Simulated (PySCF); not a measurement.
# PH (SMILES [PH]) at UPBE/cc-pVTZ

What is the vertical ionisation energy of PH at UPBE/cc-pVTZ? Input form: a Python script.

Program for the calculation: PySCF 2.14.0.

6 further runs of the same task are left out: 6 set aside as unsound or not needed. Runs told in other sessions of the task aren't counted.

**What is known from experiment.**

The values here are for the free PH radical in the gas phase and its deuterated form PD, all taken from reference works. For the X ³Σ⁻ ground state, an equilibrium P–H bond length of 1.422 Å is tabulated [2]. Rotational analysis of the emission bands of ³¹P²H gives r₀ = 1.429 Å in the same state and 1.461 Å in the excited A ³Π state [3], so the bond lengthens by 0.032 Å on excitation. The r₀ values are effective lengths for the lowest vibrational level and include zero-point motion, which makes them longer than the equilibrium length by roughly 0.01 Å.

The rotational constants B₀, from the electronic emission spectrum, are 8.412 cm⁻¹ (X ³Σ⁻) and 8.025 cm⁻¹ (A ³Π) for ³¹P¹H, and 4.363 and 4.175 cm⁻¹ for the same two states of ³¹P²H [3]. Deuteration nearly halves B₀ because it almost doubles the reduced mass, while the drop from X to A in both isotopologues reflects the longer bond of the excited state. These constants also refer to the lowest vibrational level, and so lie slightly below the equilibrium constants.

The harmonic frequency ωₑ of the ground state is tabulated as 2380 cm⁻¹ [2], but this is an old value, and later measurements give about 2365 cm⁻¹. The electron affinity of the neutral radical is 1.03 eV [1].

Sources

[1] a printed reference work, on molecular dipole moments, polarizabilities and electron affinities
[2] a printed reference work, on ab initio calculations of small molecule properties
[3] a printed reference work, on spectroscopic constants of diatomic molecules

This is context; the session makes no direct comparison.

## 1. The system as given

The species is PH (2 atoms), meant as a triplet with charge 0. SMILES: `[PH]`. The coordinates come from a GFN2-xTB relaxation.

Bond lengths: P1–H2 1.399 Å.

## 2. The energy at UPBE/cc-pVTZ

The input, input.py:

```python
from pyscf import gto, dft

system = gto.M(
    atom='''
P        0.000000       0.000000       0.000000
H        0.000000       0.000000       1.399070
''',
    spin=2,
    basis='cc-pvtz',
    verbose=4,
    max_memory=1860,
)

calc0 = dft.UKS(system, xc='pbe')
calc0.grids.level = 5
calc0.conv_tol = 1e-10
calc0.kernel()
if not calc0.converged:
    calc0 = calc0.newton().run(calc0.mo_coeff, calc0.mo_occ)

e_final = calc0.e_tot
print('Final energy', e_final)
```

On the command line:

```console
OMP_NUM_THREADS=1 python input.py
```

What it wrote:

```text
PySCF version 2.14.0

[INPUT] num. atoms = 2
[INPUT] num. electrons = 16
[INPUT] charge = 0
[INPUT] spin (= nelec alpha-beta = 2S) = 2
[INPUT] symmetry False subgroup None
[INPUT] Mole.unit = angstrom
[INPUT] Symbol           X                Y                Z      unit          X                Y                Z       unit  Magmom
[INPUT]  1 P      0.000000000000   0.000000000000   0.000000000000 AA    0.000000000000   0.000000000000   0.000000000000 Bohr   0.0
[INPUT]  2 H      0.000000000000   0.000000000000   1.399070000000 AA    0.000000000000   0.000000000000   2.643859129095 Bohr   0.0

nuclear repulsion = 5.67352467267542
number of shells = 15
number of NR pGTOs = 75
number of NR cGTOs = 48
basis = cc-pvtz
ecp = {}

[... 37 lines left out ...]
WARN: HOMO -0.201989295524639 >= LUMO -0.201989295524637
[... 38 lines left out ...]
converged SCF energy = -341.725158854795  <S^2> = 2.0064699  2S+1 = 3.0043102
Final energy -341.7251588547951
```

Run time: 3.3 s. Hardware: 1 thread of Arm Neoverse V1, shared host; peak memory 0.25 GiB.

## 3. The doublet cation at the same level

The input, run.py:

```python
from pyscf import gto, dft

system = gto.M(
    atom=[
    ('P', (0.000000, 0.000000, 0.000000)),
    ('H', (0.000000, 0.000000, 1.399070)),
],
    max_memory=1860,
    basis='cc-pvtz',
    spin=1,
    charge=1,
    verbose=4,
)

mf = dft.UKS(system)
mf.xc = 'pbe'
mf.grids.level = 5
mf.conv_tol = 1e-10
mf.kernel()
if not mf.converged:
    mf = mf.newton().run(mf.mo_coeff, mf.mo_occ)

etot = mf.e_tot
print(f'total energy: {etot:.8f} hartree')
```

On the command line:

```console
OMP_NUM_THREADS=1 python run.py
```

What it wrote:

```text
PySCF version 2.14.0

[INPUT] num. atoms = 2
[INPUT] num. electrons = 15
[INPUT] charge = 1
[INPUT] spin (= nelec alpha-beta = 2S) = 1
[INPUT] symmetry False subgroup None
[INPUT] Mole.unit = angstrom
[INPUT] Symbol           X                Y                Z      unit          X                Y                Z       unit  Magmom
[INPUT]  1 P      0.000000000000   0.000000000000   0.000000000000 AA    0.000000000000   0.000000000000   0.000000000000 Bohr   0.0
[INPUT]  2 H      0.000000000000   0.000000000000   1.399070000000 AA    0.000000000000   0.000000000000   2.643859129095 Bohr   0.0

nuclear repulsion = 5.67352467267542
number of shells = 15
number of NR pGTOs = 75
number of NR cGTOs = 48
basis = cc-pvtz
ecp = {}

[... 35 lines left out ...]
[... the frontier-level lines of each cycle are left out ...]
[... 3 lines left out ...]
[... 38 lines left out ...]
converged SCF energy = -341.348731878237  <S^2> = 0.7544253  2S+1 = 2.0044204
total energy: -341.34873188 hartree
```

Wall time 3.3 s (1 thread of Arm Neoverse V1, shared host); peak memory 0.25 GiB.

## 4. Summary of results

At UPBE/cc-pVTZ:

```
                                          quantity          value
                          triplet PH: total energy  -341.72516 Eh
                         triplet PH: dipole moment         0.51 D
    triplet PH: HOMO energy (highest over α and β)       -6.13 eV
     triplet PH: LUMO energy (lowest over α and β)       -3.89 eV
                                  triplet PH: ⟨S²⟩          2.006
                      doublet cation: total energy  -341.34873 Eh
doublet cation: HOMO energy (highest over α and β)      -14.64 eV
 doublet cation: LUMO energy (lowest over α and β)      -14.31 eV
                              doublet cation: ⟨S²⟩          0.754
vertical ionisation energy (to the doublet cation)      10.243 eV
```

What this shows: The vertical ionisation energy comes to 10.24 eV (988 kJ/mol).
